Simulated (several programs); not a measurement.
**Many methods on one cell: GaAs (zincblende)**

Measured values to be reproduced:
- band gap: 1.424 eV (direct gap at Gamma; 300 K; a printed reference work on lattice and electronic properties of gallium compounds)
- bulk modulus: 75 GPa (bulk modulus; a printed reference work on silicon and GaAs substrates for GaN epitaxy)
- volume: 22.58 Å³ an atom (from the lattice constants; cubic lattice constant; 300 K; a printed reference work on semiconductor sensors appendix of constants and material properties)

GaAs built on the zincblende prototype, relaxed with r2SCAN in the unnamed code, was computed with several methods. Space group F-43m (No. 216), cubic; conventional cell a = 5.666 Å, 22.74 Å³ an atom. Ga has 4 As at 2.45 Å; As has 4 Ga at 2.45 Å. Spin-unpolarised throughout.

```cif
data_structure
_symmetry_space_group_name_H-M 'P 1'
_symmetry_Int_Tables_number 1
_cell_length_a 4.0066
_cell_length_b 4.0066
_cell_length_c 4.0066
_cell_angle_alpha 60.000
_cell_angle_beta 60.000
_cell_angle_gamma 60.000
_cell_volume 45.48
loop_
_atom_site_label
_atom_site_type_symbol
_atom_site_fract_x
_atom_site_fract_y
_atom_site_fract_z
_atom_site_occupancy
Ga1 Ga 0.00000 0.00000 0.00000 1
As1 As 0.25000 0.25000 0.25000 1
```

Gaps and times are for a single point on this cell; volume and bulk modulus come from each method's own relaxation or energy curve at fixed shape. Times are rough, from shared hosts (AMD EPYC 9R14; Arm Neoverse V1; Arm Neoverse V2), and each method has its own mesh and cell size. A star marks a curve whose lowest point is an end point. PM6 (MOPAC), PM7 (MOPAC), GFN1-xTB (tblite), GFN2-xTB (tblite) treat a cluster of cells at its zone centre, which samples few k points: where these miss a band edge, the gap comes out too large for that reason alone. Gaps from k meshes are read at a limited set of points (mesh, symmetry points, PBE's band edges), so each method's own least gap may be somewhat smaller. Force fields have no electrons; where one was fitted to this phase, its volume and modulus reflect the fit. xTB and the PM methods were fitted mostly to molecules, and can miss a solid's gap by electronvolts. Minimal bases can be far off for gaps. Times of the plane-wave ladder aren't listed, since it ran on unlike processors and cards. GLLB-SC's gap includes the derivative discontinuity. G0W0 is at finite bands, cutoff and mesh. d marks a direct gap, i an indirect one (no mark: not told apart), a dash a value that wasn't computed or didn't pass its checks.

```json
{"method": "PBEsol", "kind": "semilocal", "gap (eV)": "–", "own volume (Å³/atom)": "22.64", "bulk modulus (GPa)": "–", "atoms computed": "2", "processor time": "–"}
{"method": "GaAs.bop.table (LAMMPS)", "kind": "force field", "gap (eV)": "–", "own volume (Å³/atom)": "22.71", "bulk modulus (GPa)": "75", "atoms computed": "2", "processor time": "–"}
{"method": "light PBE (260 eV and a coarse mesh)", "kind": "light plane-wave", "gap (eV)": "0.40 d", "own volume (Å³/atom)": "–", "bulk modulus (GPa)": "–", "atoms computed": "2", "processor time": "0.86 s"}
{"method": "PBE", "kind": "semilocal", "gap (eV)": "0.47 d", "own volume (Å³/atom)": "23.68", "bulk modulus (GPa)": "59", "atoms computed": "2", "processor time": "–"}
{"method": "LDA", "kind": "semilocal", "gap (eV)": "0.23 d", "own volume (Å³/atom)": "21.98", "bulk modulus (GPa)": "–", "atoms computed": "2", "processor time": "–"}
{"method": "PBE/single zeta (GPAW)", "kind": "small basis", "gap (eV)": "0.44 d", "own volume (Å³/atom)": "–", "bulk modulus (GPa)": "–", "atoms computed": "2", "processor time": "–"}
{"method": "GLLB-SC (GPAW)", "kind": "model potential", "gap (eV)": "0.99", "own volume (Å³/atom)": "–", "bulk modulus (GPa)": "–", "atoms computed": "2", "processor time": "–"}
{"method": "GFN1-xTB (tblite)", "kind": "tight binding", "gap (eV)": "0.59", "own volume (Å³/atom)": "–", "bulk modulus (GPa)": "–", "atoms computed": "cluster", "processor time": "–"}
{"method": "GFN2-xTB (tblite)", "kind": "tight binding", "gap (eV)": "2.67", "own volume (Å³/atom)": "–", "bulk modulus (GPa)": "–", "atoms computed": "cluster", "processor time": "–"}
{"method": "PBE/SZV (CP2K)", "kind": "small basis", "gap (eV)": "0.73 d", "own volume (Å³/atom)": "24.77*", "bulk modulus (GPa)": "60*", "atoms computed": "2", "processor time": "–"}
{"method": "r2SCAN", "kind": "semilocal", "gap (eV)": "0.96 d", "own volume (Å³/atom)": "22.74", "bulk modulus (GPa)": "73", "atoms computed": "2", "processor time": "–"}
{"method": "PM6 (MOPAC)", "kind": "semi-empirical", "gap (eV)": "2.46", "own volume (Å³/atom)": "–", "bulk modulus (GPa)": "–", "atoms computed": "cluster", "processor time": "–"}
{"method": "PM7 (MOPAC)", "kind": "semi-empirical", "gap (eV)": "5.31", "own volume (Å³/atom)": "22.49", "bulk modulus (GPa)": "116", "atoms computed": "cluster", "processor time": "–"}
{"method": "PBE+SOC", "kind": "semilocal", "gap (eV)": "0.36 d", "own volume (Å³/atom)": "–", "bulk modulus (GPa)": "–", "atoms computed": "2", "processor time": "–"}
{"method": "PBE/DZVP (CP2K)", "kind": "small basis", "gap (eV)": "0.45 d", "own volume (Å³/atom)": "24.08", "bulk modulus (GPa)": "57", "atoms computed": "2", "processor time": "–"}
{"method": "G0W0@r2SCAN (180 eV screening cutoff)", "kind": "many-body", "gap (eV)": "1.43", "own volume (Å³/atom)": "–", "bulk modulus (GPa)": "–", "atoms computed": "2", "processor time": "–"}
{"method": "G0W0@LDA (140 eV screening cutoff)", "kind": "many-body", "gap (eV)": "1.13", "own volume (Å³/atom)": "–", "bulk modulus (GPa)": "–", "atoms computed": "2", "processor time": "–"}
{"method": "G0W0@PBE (260 eV screening cutoff)", "kind": "many-body", "gap (eV)": "1.03", "own volume (Å³/atom)": "–", "bulk modulus (GPa)": "–", "atoms computed": "2", "processor time": "–"}
{"method": "G0W0@HSE06 (180 eV screening cutoff)", "kind": "many-body", "gap (eV)": "1.64", "own volume (Å³/atom)": "–", "bulk modulus (GPa)": "–", "atoms computed": "2", "processor time": "–"}
{"method": "G0W0@PBE0 (180 eV screening cutoff)", "kind": "many-body", "gap (eV)": "1.80", "own volume (Å³/atom)": "–", "bulk modulus (GPa)": "–", "atoms computed": "2", "processor time": "–"}
{"method": "PBE0", "kind": "hybrid", "gap (eV)": "1.95 d", "own volume (Å³/atom)": "–", "bulk modulus (GPa)": "–", "atoms computed": "2", "processor time": "–"}
{"method": "HSE06", "kind": "hybrid", "gap (eV)": "1.36 d", "own volume (Å³/atom)": "22.94", "bulk modulus (GPa)": "–", "atoms computed": "2", "processor time": "–"}
{"method": "Hartree-Fock", "kind": "exact exchange", "gap (eV)": "7.12 i", "own volume (Å³/atom)": "–", "bulk modulus (GPa)": "–", "atoms computed": "2", "processor time": "–"}
{"method": "r2SCANh", "kind": "hybrid", "gap (eV)": "1.45 d", "own volume (Å³/atom)": "–", "bulk modulus (GPa)": "–", "atoms computed": "2", "processor time": "–"}
{"method": "DDH-PBE0", "kind": "hybrid", "gap (eV)": "0.87 d", "own volume (Å³/atom)": "–", "bulk modulus (GPa)": "–", "atoms computed": "2", "processor time": "–"}
{"method": "HSE06+SOC", "kind": "hybrid", "gap (eV)": "1.30 d", "own volume (Å³/atom)": "–", "bulk modulus (GPa)": "–", "atoms computed": "2", "processor time": "–"}
```

Against HSE06 (1.36 eV) and with closed or daggered gaps left aside, the nearest gap at the points sampled is that of HSE06+SOC (-0.06 eV) and the farthest that of Hartree-Fock (+5.76 eV). HSE06 is only a yardstick of convenience, and nearness to it can be luck.

Volumes against r2SCAN's: PBEsol -0.5 %, GaAs.bop.table (LAMMPS) -0.1 %, PBE +4.2 %, LDA -3.3 %, PM7 (MOPAC) -1.1 %, PBE/DZVP (CP2K) +5.9 %, HSE06 +0.9 %.

Comparison with experiment:
- Band gap, measured 1.424 eV: light PBE (260 eV and a coarse mesh) -1.03 eV, PBE -0.96 eV, LDA -1.19 eV, PBE/single zeta (GPAW) -0.98 eV, GLLB-SC (GPAW) -0.44 eV, GFN1-xTB (tblite) -0.84 eV, GFN2-xTB (tblite) +1.24 eV, PBE/SZV (CP2K) -0.70 eV, r2SCAN -0.46 eV, PM6 (MOPAC) +1.04 eV, PM7 (MOPAC) +3.89 eV, PBE+SOC -1.07 eV, PBE/DZVP (CP2K) -0.98 eV, G0W0@r2SCAN (180 eV screening cutoff) +0.01 eV, G0W0@LDA (140 eV screening cutoff) -0.29 eV, G0W0@PBE (260 eV screening cutoff) -0.39 eV, G0W0@HSE06 (180 eV screening cutoff) +0.22 eV, G0W0@PBE0 (180 eV screening cutoff) +0.38 eV, PBE0 +0.53 eV, HSE06 -0.06 eV, Hartree-Fock +5.70 eV, r2SCANh +0.03 eV, DDH-PBE0 -0.55 eV, HSE06+SOC -0.12 eV.
- Bulk modulus, measured 75 GPa: GaAs.bop.table (LAMMPS) +0.1 %, PBE -21.6 %, r2SCAN -3.0 %, PM7 (MOPAC) +54.5 %, PBE/DZVP (CP2K) -24.3 %.
- Volume, measured 22.58 Å³ an atom: PBEsol +0.2 %, GaAs.bop.table (LAMMPS) +0.6 %, PBE +4.9 %, LDA -2.7 %, r2SCAN +0.7 %, PM7 (MOPAC) -0.4 %, PBE/DZVP (CP2K) +6.6 %, HSE06 +1.6 %.
The calculations are for a static lattice; samples hold vibrations, temperature and, in optical gaps, excitons. A measured value is shown where most reports agree with it, and only for the quantities listed.

Only the rows marked +SOC include spin-orbit coupling.
